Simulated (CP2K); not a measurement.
# doublet S2O+, step by step, part 3 of 3

CP2K 2026.2. Earlier steps stand in the parts before.

## (4) Energy and gradient at U-r2SCAN/cc-pCVTZ (run 7)

Contents of calc.inp:

```
&GLOBAL
   PROJECT calc
   RUN_TYPE ENERGY_FORCE
   PRINT_LEVEL MEDIUM
&END GLOBAL

&FORCE_EVAL
   METHOD QUICKSTEP
   &DFT
      BASIS_SET_FILE_NAME ./cc_pcvtz.basis
      POTENTIAL_FILE_NAME POTENTIAL
      CHARGE 1
      MULTIPLICITY 2
      LSD T
      # Quickstep
      &QS
         METHOD GAPW
         EPS_DEFAULT 1.0E-10
      &END QS
      # plane-wave cutoff in Ry
      &MGRID
         CUTOFF 280
         REL_CUTOFF 50
         NGRIDS 4
      &END MGRID
      &POISSON
         PERIODIC NONE
         POISSON_SOLVER WAVELET
      &END POISSON
      &SCF
         SCF_GUESS ATOMIC
         EPS_SCF 1.0E-06
         MAX_SCF 30
         &OT
            MINIMIZER DIIS
            PRECONDITIONER FULL_ALL
         &END OT
         &OUTER_SCF
            EPS_SCF 1.0E-06
            MAX_SCF 5
         &END OUTER_SCF
      &END SCF
      &XC
         &XC_FUNCTIONAL
            &MGGA_X_R2SCAN
            &END MGGA_X_R2SCAN
            &MGGA_C_R2SCAN
            &END MGGA_C_R2SCAN
         &END XC_FUNCTIONAL
      &END XC
      &PRINT
         &MOMENTS
            PERIODIC F
            REFERENCE COM
            MAX_MOMENT 1
         &END MOMENTS
         &MO_CUBES
            NLUMO 1
            NHOMO -1
            WRITE_CUBE F
         &END MO_CUBES
         &HIRSHFELD OFF
         &END HIRSHFELD
      &END PRINT
   &END DFT
   &SUBSYS
      &CELL
         ABC 10.4 10.4 10.4
         PERIODIC NONE
      &END CELL
      &COORD
         UNIT bohr
         O      0.8151712     2.2592054     0.9129645
         S      1.0572451    -0.3977118     0.3010334
         S     -1.8723973    -1.8614936    -1.2139979
      &END COORD
      &TOPOLOGY
         &CENTER_COORDINATES
         &END CENTER_COORDINATES
      &END TOPOLOGY
      &KIND O
         BASIS_SET cc-pCVTZ
         POTENTIAL ALL
      &END KIND
      &KIND S
         BASIS_SET cc-pCVTZ
         POTENTIAL ALL
      &END KIND
   &END SUBSYS
   # extra output
   &PRINT
      &FORCES ON
      &END FORCES
   &END PRINT
&END FORCE_EVAL
```

Command:

```bash
$ OMP_NUM_THREADS=2 cp2k.psmp calc.inp > calc.out
```

Log, cut to the lines that bear on the results:

```text
[...]
 DFT| Charge                                                                   1
[...]
 FUNCTIONAL| MGGA_X_R2SCAN:
[...]
 FUNCTIONAL| MGGA_C_R2SCAN:
[...]
 QS| Method:                                                                GAPW
[...]
 QS| Density cutoff [a.u.]:                                                140.0
[...]
 QS| Relative density cutoff [a.u.]:                                        25.0
[...]
                             - Atoms:                                          3
[...]
                             - Spherical basis functions:                    161
[...]
 Number of electrons:                                                         20
[...]
  *** SCF run converged in    12 steps ***
[...]
  Overlap energy of the core charge distribution:               0.00000101207569
  Self energy of the core charge distribution:               -416.79710448554869
  Core Hamiltonian energy:                                   -463.49072690602173
  Hartree energy:                                              67.29774745540450
  Exchange-correlation energy:                                 -9.71247163846471
[...]
 HOMO - LUMO gap [eV] :    1.268682
 ENERGY| Total FORCE_EVAL ( QS ) energy [hartree]           -871.193888333172367
[...]
```

Wall time 2 min (2 threads of Intel Xeon 6975P-C (Granite Rapids), shared host); peak memory 0.93 GiB.

## (5) Overview of the runs

| run | level | iteration cap | solver | partner | energy (Eh) | wall time |
| --- | --- | --- | --- | --- | --- | --- |
| 1 | U-r2SCAN/cc-pVDZ | 30 | OT | cation | -871.101171 | 71 s |
| 2 | r2SCAN/cc-pCVDZ | 80 | DIAG | base | not converged | 55 s |
| 3 | U-r2SCAN/cc-pCVDZ | 30 | OT | cation | -871.109049 | 84 s |
| 4 | r2SCAN/cc-pVTZ | 80 | DIAG | base | not converged | 89 s |
| 5 | U-r2SCAN/cc-pVTZ | 30 | OT | cation | not converged | 4 min |
| 6 | r2SCAN/cc-pCVTZ | 80 | DIAG | base | not converged | 64 s |
| 7 | U-r2SCAN/cc-pCVTZ | 30 | OT | cation | -871.193888 | 2 min |

## (6) What came out

The summary covers parts 1 to 3.

| quantity | value |
| --- | --- |
| run 7, U-r2SCAN/cc-pCVTZ: total energy | -871.19389 Eh |
| run 7, U-r2SCAN/cc-pCVTZ: HOMO energy (highest over α and β) | -14.79 eV |
| run 7, U-r2SCAN/cc-pCVTZ: LUMO energy (lowest over α and β) | -13.52 eV |
| run 7, U-r2SCAN/cc-pCVTZ: ⟨S²⟩ | 0.767 |
| run 7, U-r2SCAN/cc-pCVTZ: largest force on an atom | 1.499 eV/Å |

In words: Over the runs the total energy spans 2.523 eV. All runs together took 12 min, the longest 4 min. 4 of the 7 runs did not end normally.
